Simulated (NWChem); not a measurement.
# TPSSh/def2-SVP run of BrCl (bromine chloride)

What is the vertical ionisation energy of BrCl (bromine chloride) at TPSSh/def2-SVP? 

Program for the calculation: NWChem 7.3.0.

2 further runs of the same task are left out: 2 that didn't finish.

**What is known from experiment.**

The values below refer to the gaseous diatomic molecule and come from reference works.

Microwave spectroscopy gives an equilibrium bond length r_e of 2.136091 ± 0.000021 Å [4]. Other compiled bond lengths are 2.138 Å [6] and 2.14 Å, the latter resting mainly on molecular spectroscopy [5]. Because r_e refers to the minimum of the potential curve, it can be compared directly with a calculated minimum, without a vibrational correction.

The energy for dissociation into gaseous Br and Cl atoms is listed as 51.5 kcal/mol at 298 K [1]. Compiled bond energies are 51.5 kcal/mol [2] and 52.1 kcal/mol [3]. The formation enthalpy at 298 K, combined with the well-known enthalpies of the atoms, leads to slightly more than 52 kcal/mol, which favours the higher figure at that temperature. A static calculation without spin–orbit coupling should give a larger well depth. Fine structure of the separated atoms, chiefly bromine, lowers the measured energy by about 4 kcal/mol, and zero-point motion lowers it by a further 0.6 kcal/mol or so. Thermal enthalpy at 298 K restores about 0.7 kcal/mol.

The standard enthalpy of formation of the gas is 14.6 kJ/mol [7], also given as 3.50 kcal/mol at 298 K [8]. At 0 K it is 5.28 kcal/mol [9]. The two temperatures involve different reference states, since bromine is liquid at 298 K and crystalline at 0 K.

The electric dipole moment has a magnitude of 0.52 D [10].

The nuclear quadrupole coupling constant eQq/h of ³⁵Cl, from hyperfine structure in the microwave rotational spectrum, is −103.6 MHz [12]; a 1955 compilation gives the same magnitude [11]. This is an early value, and later microwave work puts the magnitude roughly 1 % lower. For ⁷⁹Br the magnitude is 876.8 MHz [11].

Sources

[1] a printed reference work, on bond dissociation energies of gaseous molecules
[2] a printed reference work, on lone pairs, electronegativity and diatomic bond energies
[3] a printed reference work, on bond properties of heteronuclear diatomic molecules
[4] a printed reference work, on nuclear moments and diatomic microwave bond lengths
[5] a printed reference work, on bond energies and bond lengths of simple molecules
[6] a printed reference work, on bond force constants and lengths of diatomic molecules
[7] a printed reference work, on standard thermodynamic properties of inorganic substances
[8] a printed reference work, on thermodynamic properties of gaseous interhalogen compounds
[9] a printed reference work, on thermochemical properties of bromine and cadmium compounds
[10] a printed reference work, on molecular shape, bond polarity and dipole moments
[11] a printed reference work, on nuclear quadrupole coupling in diatomic halides
[12] a printed reference work, on nuclear quadrupole coupling constants and chemical bonding

The runs below aren't set against these values.

## Step 1: The structure to begin with

The species is BrCl (2 atoms), meant as a singlet with charge 0. SMILES: `ClBr`. The bond length is the measured one.

Bond lengths: Cl1–Br2 2.136 Å.

## Step 2: A single-point energy at TPSSh/def2-SVP

File work.nw:

```
start work
memory total 2200 mb

geometry noautosym nocenter noautoz
   Cl     0.000000     0.000000     0.000000
   Br     0.000000     0.000000     2.136065
end

basis spherical bse
   * library def2-SVP
end

dft
   xc xctpssh
   mult 1
   grid fine
   convergence energy 1e-08
   iterations 100
   mulliken
   print low
end

task dft
```

Command:

```sh
$ nwchem work.nw > work.out
```

The log of the run, cut to the lines that bear on the results:

```text
[...]
 d= 0,ls=0.0,diis     1  -3033.7787923108 -3.18D+03  1.16D-02  2.82D-01     0.5
[...]
 d= 0,ls=0.0,diis     8  -3033.8031898236 -1.98D-09  2.08D-06  2.93D-08     2.6
         Total DFT energy =    -3033.803189823620
      One electron energy =    -4509.648915770188
           Coulomb energy =     1447.934883548245
    Exchange-Corr. energy =     -119.491255924912
 Nuclear repulsion energy =      147.402098323235
[...]
      Total Density - Mulliken Population Analysis
     ---------------------------------------------
    Atom       Charge   Shell Charges
 -----------   ------   -------------------------------------------------------
    1 Cl  17    17.07   2.00  1.99  1.29  0.69  5.93  2.10  3.04  0.03
    2 Br  35    34.93   2.00  2.00  1.99  1.48  0.49  6.00  5.98  2.31  2.62  8.19  1.75  0.12
[...]
```

Run time: 3.3 s. Hardware: 1 thread of AMD EPYC 9R45 (Zen 5), shared host; peak memory 0.11 GiB.

## Step 3: The doublet cation at the same level

File a.nw:

```
start a
memory stack 880 mb heap 220 mb global 1100 mb
charge 1

geometry noautosym nocenter noautoz
  Cl    0.000000    0.000000    0.000000
  Br    0.000000    0.000000    2.136065
end

basis spherical bse
  * library def2-SVP
end

dft
  xc xctpssh
  mult 2
  grid fine
  convergence energy 1e-08
  maxiter 100
  mulliken
  print low
end

task dft energy
```

Command:

```sh
$ nwchem a.nw > a.out
```

The log of the run:

```text
[...]
 d= 0,ls=0.0,diis     1  -3033.1268154315 -3.18D+03  2.03D-02  1.77D+00     0.6
[...]
 d= 0,ls=0.0,diis    12  -3033.4013453176 -3.65D-09  2.96D-07  3.03D-11     5.3
[...]
         Total DFT energy =    -3033.401345317641
      One electron energy =    -4492.840562357738
           Coulomb energy =     1431.150858584630
    Exchange-Corr. energy =     -119.113739867769
 Nuclear repulsion energy =      147.402098323235
[...]
      Total Density - Mulliken Population Analysis
     ---------------------------------------------
    Atom       Charge   Shell Charges
 -----------   ------   -------------------------------------------------------
    1 Cl  17    16.64   2.00  1.99  1.37  0.62  5.93  2.07  2.64  0.04
    2 Br  35    34.36   2.00  2.00  1.99  1.58  0.40  6.00  5.97  2.26  2.09  8.19  1.75  0.13
[...]
      <S2> =      0.7517 (Exact =     0.7500)
[...]
```

Wall time 6 s (1 thread of AMD EPYC 9R45 (Zen 5), shared host); peak memory 0.11 GiB.

## Step 4: What came out

Level: TPSSh/def2-SVP.

| quantity | value |
| --- | --- |
| singlet BrCl: total energy | -3033.80319 Eh |
| doublet cation: total energy | -3033.40135 Eh |
| doublet cation: ⟨S²⟩ | 0.752 |
| vertical ionisation energy (to the doublet cation) | 10.935 eV |

In words: The vertical ionisation energy comes to 10.93 eV (1055 kJ/mol).
